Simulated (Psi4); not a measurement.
# AsH3 (SMILES [H][As]([H])[H]): wB97M-V/6-31G(d) (spherical functions, sweep point 7)

What is the vertical ionisation energy of AsH3 at wB97M-V/6-31G* (spherical functions, sweep point 7)? 

The calculation is run with Psi4 1.11.

4 further runs of the same task are left out: 4 set aside as unsound or not needed.

**Experimental background.**

The values below, all compiled in reference works, refer to gaseous AsH₃ unless AsD₃ is named. The equilibrium As–H distance from microwave and infrared spectroscopy is 1.511 Å, with an equilibrium H–As–H angle of 92.1° [7]; this geometry is the direct counterpart of an optimised structure. Other compiled distances are 152 pm [6] and 1.5192 ± 0.002 Å, the latter being the lower end of a reported range [5]. Other values for the angle are 91.8° [8] and 91.6° [9]. A rotational constant of 3.723 cm⁻¹ is also listed [15], but it is an old value and lies below the usual B₀, near 3.75 cm⁻¹. The dipole moment is given as 0.22 D [13], which agrees with the usual value, and as 0.20 D [14], which is slightly low. The ⁷⁵As quadrupole coupling constant e²Qq is −160.1 ± 0.4 MHz in AsH₃ and −165.9 ± 0.4 MHz in AsD₃ [13]. Both are old values, and later work on AsH₃ gives a magnitude larger by roughly 2 to 3 MHz, well outside the quoted uncertainty.

The fundamentals of AsH₃ are listed as ν₁ = 2116, ν₂ = 905, ν₃ = 2123 and ν₄ = 1003 cm⁻¹ [13]. A second set, from infrared and Raman spectra of the gas, has ν₁ = 2122, ν₂ = 906 and ν₄ = 1005 cm⁻¹ [12]. For ν₁ the lower value is the closer to modern work, while both values of ν₄ are a few cm⁻¹ too high. For AsD₃ the fundamentals are ν₁ = 1523, ν₂ = 660, ν₃ = 1529 and ν₄ = 714 cm⁻¹ [13]. Anharmonicity matters most for the stretches: harmonic frequencies should lie above the observed ones by roughly 90 cm⁻¹ in AsH₃ and by about half as much in AsD₃. Ultraviolet photoelectron spectroscopy gives two sets of energies for ionisation from the 2a₁ orbital, which leaves the ion in its ²A₁ state. The adiabatic values are 9.89 ± 0.01 and 10.06 ± 0.03 eV, and the vertical ones 10.51 ± 0.01 and 10.58 ± 0.02 eV [11]. The adiabatic pair thus differs by 0.17 eV, far more than the stated uncertainties. For the ²E ion state the adiabatic and vertical energies are 11.9 ± 0.1 and 12.9 ± 0.1 eV [11]. The ultraviolet absorption of the neutral molecule has a maximum at 183 nm [10]. The enthalpy of formation from the elements at 298 K is 15.88 kcal/mol [1], also given as 15.9 kcal/mol [2]; at 0 K it is 17.70 kcal/mol [3]. The standard molar entropy at 298.15 K is 222.78 J/(mol K) [4]. The dissociation energy of the H₂As–H bond is listed as 319.2 kJ/mol [10], which is best read as a bond enthalpy near room temperature. A static well depth would be higher by roughly 20 kJ/mol, mainly because zero-point energy is lost when the bond breaks.

Sources

[1] a printed reference work, on standard thermochemical properties of inorganic compounds
[2] a printed reference work, on standard thermodynamic properties of elements and inorganic compounds
[3] a printed reference work, on standard thermochemical data for arsenic and barium compounds
[4] a printed reference work, on thermodynamic functions of common elements and compounds
[5] a printed reference work, on bonding and structure of organoarsenic and organoantimony compounds
[6] a printed reference work, on bonding and hybridisation in main-group hydrides
[7] a printed reference work, on gas-phase structures of small inorganic molecules
[8] a printed reference work, on bond lengths and angles of gas-phase molecules
[9] a printed reference work, on XH stretching frequencies of simple hydrides
[10] a printed reference work, on structure and properties of AH3 type molecules
[11] a printed reference work, on ultraviolet photoelectron ionization energies of small molecules
[12] a printed reference work, on spectroscopy and analysis of organoarsenic and related compounds
[13] a printed reference work, on properties of arsenic, antimony and bismuth trihydrides
[14] a printed reference work, on dipole moments and liquid properties of inorganic substances
[15] a printed reference work, on rotational constants and geometries of four-atomic molecules

This is context; the session makes no direct comparison.

## Step 1: Starting point

The species is AsH3 (4 atoms), meant as a singlet with charge 0. As SMILES, `[H][As]([H])[H]`. The shape comes from GFN2-xTB, which is rough for such elements, and wasn't checked as a minimum.

Bond lengths: As1–H2 1.496 Å, As1–H3 1.496 Å, As1–H4 1.496 Å. Angles: H2–As1–H3 89.4°, H2–As1–H4 89.3°, H3–As1–H4 89.1°.

## Step 2: The energy at wB97M-V/6-31G(d) (spherical functions, sweep point 7)

Input file calc.py:

```python
import psi4

psi4.set_memory('1600 MB')
psi4.set_num_threads(1)
psi4.set_output_file('output.dat', False)

molecule = psi4.geometry("""
0 1
As    -0.00825810     0.01046908     1.23960365
H      2.29888963    -0.05612487    -0.39296855
H     -1.10129459     2.00515060    -0.43905897
H     -1.18933693    -1.95951371    -0.40757613
units bohr
symmetry c1
""")

psi4.set_options(dict(basis='6-31G*', puream=True, scf_type='pk', dft_radial_points=150, dft_spherical_points=974))

e_tot = psi4.energy('wb97m-v')
print(f'total energy {e_tot:.8f} hartree = {e_tot * 27.211386:.5f} eV')
for k, v in sorted(psi4.core.scalar_variables().items()):
    print(f'{k:45s} {v:18.10f}')
```

Run with:

```bash
$ python calc.py
```

output.dat:

```text
[...]
  Running in c1 symmetry.
[...]
  Nuclear repulsion =   35.776758224529289
[...]
  Multiplicity = 1
[...]
  Nalpha       = 18
  Nbeta        = 18
[...]
    Number of basis functions: 38
[...]
   @RKS iter   1: -2236.14862895897659   -2.22683e+00   6.41554e-02 ADIIS/DIIS
[...]
   @RKS iter   7: -2237.22477968887551   -9.98079e-08   9.23938e-07 DIIS
[...]
    Orbital Energies [Eh]
    ---------------------
    Doubly Occupied:
       1A   -426.445054     2A    -54.143211     3A    -48.312823
       4A    -48.312823     5A    -48.311621     6A     -7.190035
       7A     -5.208363     8A     -5.208355     9A     -5.203619
      10A     -1.748602    11A     -1.748594    12A     -1.745027
      13A     -1.745012    14A     -1.742550    15A     -0.758761
      16A     -0.456421    17A     -0.455857    18A     -0.370081
[...]
  @RKS Final Energy: -2237.22477968887551
   => Energetics <=
    Nuclear Repulsion Energy =             35.7767582245292886
    One-Electron Energy =               -3186.6552499542494843
    Two-Electron Energy =                 980.3308782357911468
    DFT Exchange-Correlation Energy =     -66.8277569032790950
    Empirical Dispersion Energy =           0.0000000000000000
    VV10 Nonlocal Energy =                  0.1505907083323374
    Total Energy =                      -2237.2247796888755147
[...]
 Multipole Moments:
 ------------------------------------------------------------------------------------
     Multipole            Electronic (a.u.)      Nuclear  (a.u.)        Total (a.u.)
 ------------------------------------------------------------------------------------
 L = 1.  Multiply by 2.5417464519 to convert [e a0] to [Debye]
 Dipole X            :         -0.0153468            0.0176566            0.0023098
 Dipole Y            :          0.0204878           -0.0223939           -0.0019062
 Dipole Z            :          2.4176586           -2.6503826           -0.2327239
 Magnitude           :                                                    0.2327432
[...]
```

The script printed:

```text
total energy -2237.22477969 hartree = -60877.98705 eV
CURRENT ENERGY                                  -2237.2247796889
CURRENT REFERENCE ENERGY                        -2237.2247796889
DD SOLVATION ENERGY                                 0.0000000000
DFT FUNCTIONAL TOTAL ENERGY                     -2237.2247796889
DFT TOTAL ENERGY                                -2237.2247796889
DFT VV10 ENERGY                                     0.1505907083
DFT XC ENERGY                                     -66.8277569033
GRID ELECTRONS ALPHA                               18.0000000012
GRID ELECTRONS BETA                                18.0000000012
GRID ELECTRONS TOTAL                               36.0000000024
NUCLEAR REPULSION ENERGY                           35.7767582245
ONE-ELECTRON ENERGY                             -3186.6552499542
PCM POLARIZATION ENERGY                             0.0000000000
PE ENERGY                                           0.0000000000
SCF ITERATION ENERGY                            -2237.2247796889
SCF ITERATIONS                                      7.0000000000
SCF TOTAL ENERGY                                -2237.2247796889
TWO-ELECTRON ENERGY                               980.3308782358
XC GRID RADIAL POINTS                             150.0000000000
XC GRID SPHERICAL POINTS                          974.0000000000
XC GRID TOTAL POINTS                           558147.0000000000
```

It took 38 s on 1 thread of Intel Xeon Platinum 8375C at 2.90GHz (Ice Lake), shared host; peak memory 0.9 GiB.

## Step 3: The doublet cation at the same level

Input file run.py:

```python
import psi4

psi4.set_memory('1600 MB')
psi4.set_num_threads(1)
psi4.set_output_file('output.dat', False)

m = psi4.geometry("""
1 2
As    -0.00825810     0.01046908     1.23960365
H      2.29888963    -0.05612487    -0.39296855
H     -1.10129459     2.00515060    -0.43905897
H     -1.18933693    -1.95951371    -0.40757613
units bohr
symmetry c1
""")

options = {'basis': '6-31G*', 'reference': 'uks', 'puream': True, 'scf_type': 'pk', 'dft_radial_points': 150, 'dft_spherical_points': 974, 'maxiter': 150}
psi4.set_options(options)

e_tot = psi4.energy("wb97m-v")
print('E =', round(e_tot, 9))
```

Run with:

```bash
$ python run.py
```

output.dat:

```text
[...]
  Running in c1 symmetry.
[...]
  Nuclear repulsion =   35.776758224529289
[...]
  Multiplicity = 2
[...]
  Nalpha       = 18
  Nbeta        = 17
[...]
    Number of basis functions: 38
[...]
   @UKS iter   1: -2235.96297065832823   -2.04117e+00   6.21317e-02 DIIS/ADIIS
[...]
   @UKS iter   9: -2236.83760646268001   -8.97808e-09   4.58500e-07 DIIS
[...]
   @S^2 Observed:                7.511513739E-01
[...]
    Orbital Energies [Eh]
    ---------------------
    Alpha Occupied:
       1A   -426.789009     2A    -54.485219     3A    -48.656730
       4A    -48.654161     5A    -48.654159     6A     -7.532550
       7A     -5.553939     8A     -5.547035     9A     -5.547028
      10A     -2.091192    11A     -2.091035    12A     -2.091015
      13A     -2.084420    14A     -2.084406    15A     -1.075005
      16A     -0.748143    17A     -0.747476    18A     -0.713158
    Alpha Virtual:
      19A     -0.165135    20A     -0.164861    21A     -0.069226
      22A      0.041235    23A      0.057830    24A      0.058003
      25A      0.137012    26A      0.249984    27A      0.265936
[...]
  @UKS Final Energy: -2236.83760646268001
   => Energetics <=
    Nuclear Repulsion Energy =             35.7767582245292886
    One-Electron Energy =               -3174.6931892679149314
    Two-Electron Energy =                 968.6182033254160615
    DFT Exchange-Correlation Energy =     -66.6871805324332314
    Empirical Dispersion Energy =           0.0000000000000000
    VV10 Nonlocal Energy =                  0.1478017877225583
    Total Energy =                      -2236.8376064626804691
[...]
 Multipole Moments:
 ------------------------------------------------------------------------------------
     Multipole            Electronic (a.u.)      Nuclear  (a.u.)        Total (a.u.)
 ------------------------------------------------------------------------------------
 L = 1.  Multiply by 2.5417464519 to convert [e a0] to [Debye]
 Dipole X            :         -0.0152134            0.0176566            0.0024432
 Dipole Y            :          0.0203587           -0.0223939           -0.0020352
 Dipole Z            :          2.3925738           -2.6503826           -0.2578088
 Magnitude           :                                                    0.2578284
[...]
```

Standard output:

```text
E = -2236.837606463
```

Wall time 59 s (1 thread of Intel Xeon Platinum 8375C at 2.90GHz (Ice Lake), shared host); peak memory 0.9 GiB.

## Step 4: Results

At wB97M-V/6-31G* (spherical functions, sweep point 7):

```
                                          quantity           value
                        singlet AsH3: total energy  -2237.22478 Eh
                       singlet AsH3: dipole moment          0.59 D
                         singlet AsH3: HOMO energy       -10.07 eV
                         singlet AsH3: LUMO energy         2.92 eV
                       singlet AsH3: HOMO–LUMO gap        12.99 eV
                      doublet cation: total energy  -2236.83761 Eh
doublet cation: HOMO energy (highest over α and β)       -19.41 eV
 doublet cation: LUMO energy (lowest over α and β)       -11.08 eV
                              doublet cation: ⟨S²⟩           0.751
vertical ionisation energy (to the doublet cation)       10.536 eV
```

In words: Removing an electron at fixed nuclei costs 10.54 eV (1017 kJ/mol). −ε(HOMO) before ionisation, 10.07 eV, is 0.47 eV below this ionisation energy.
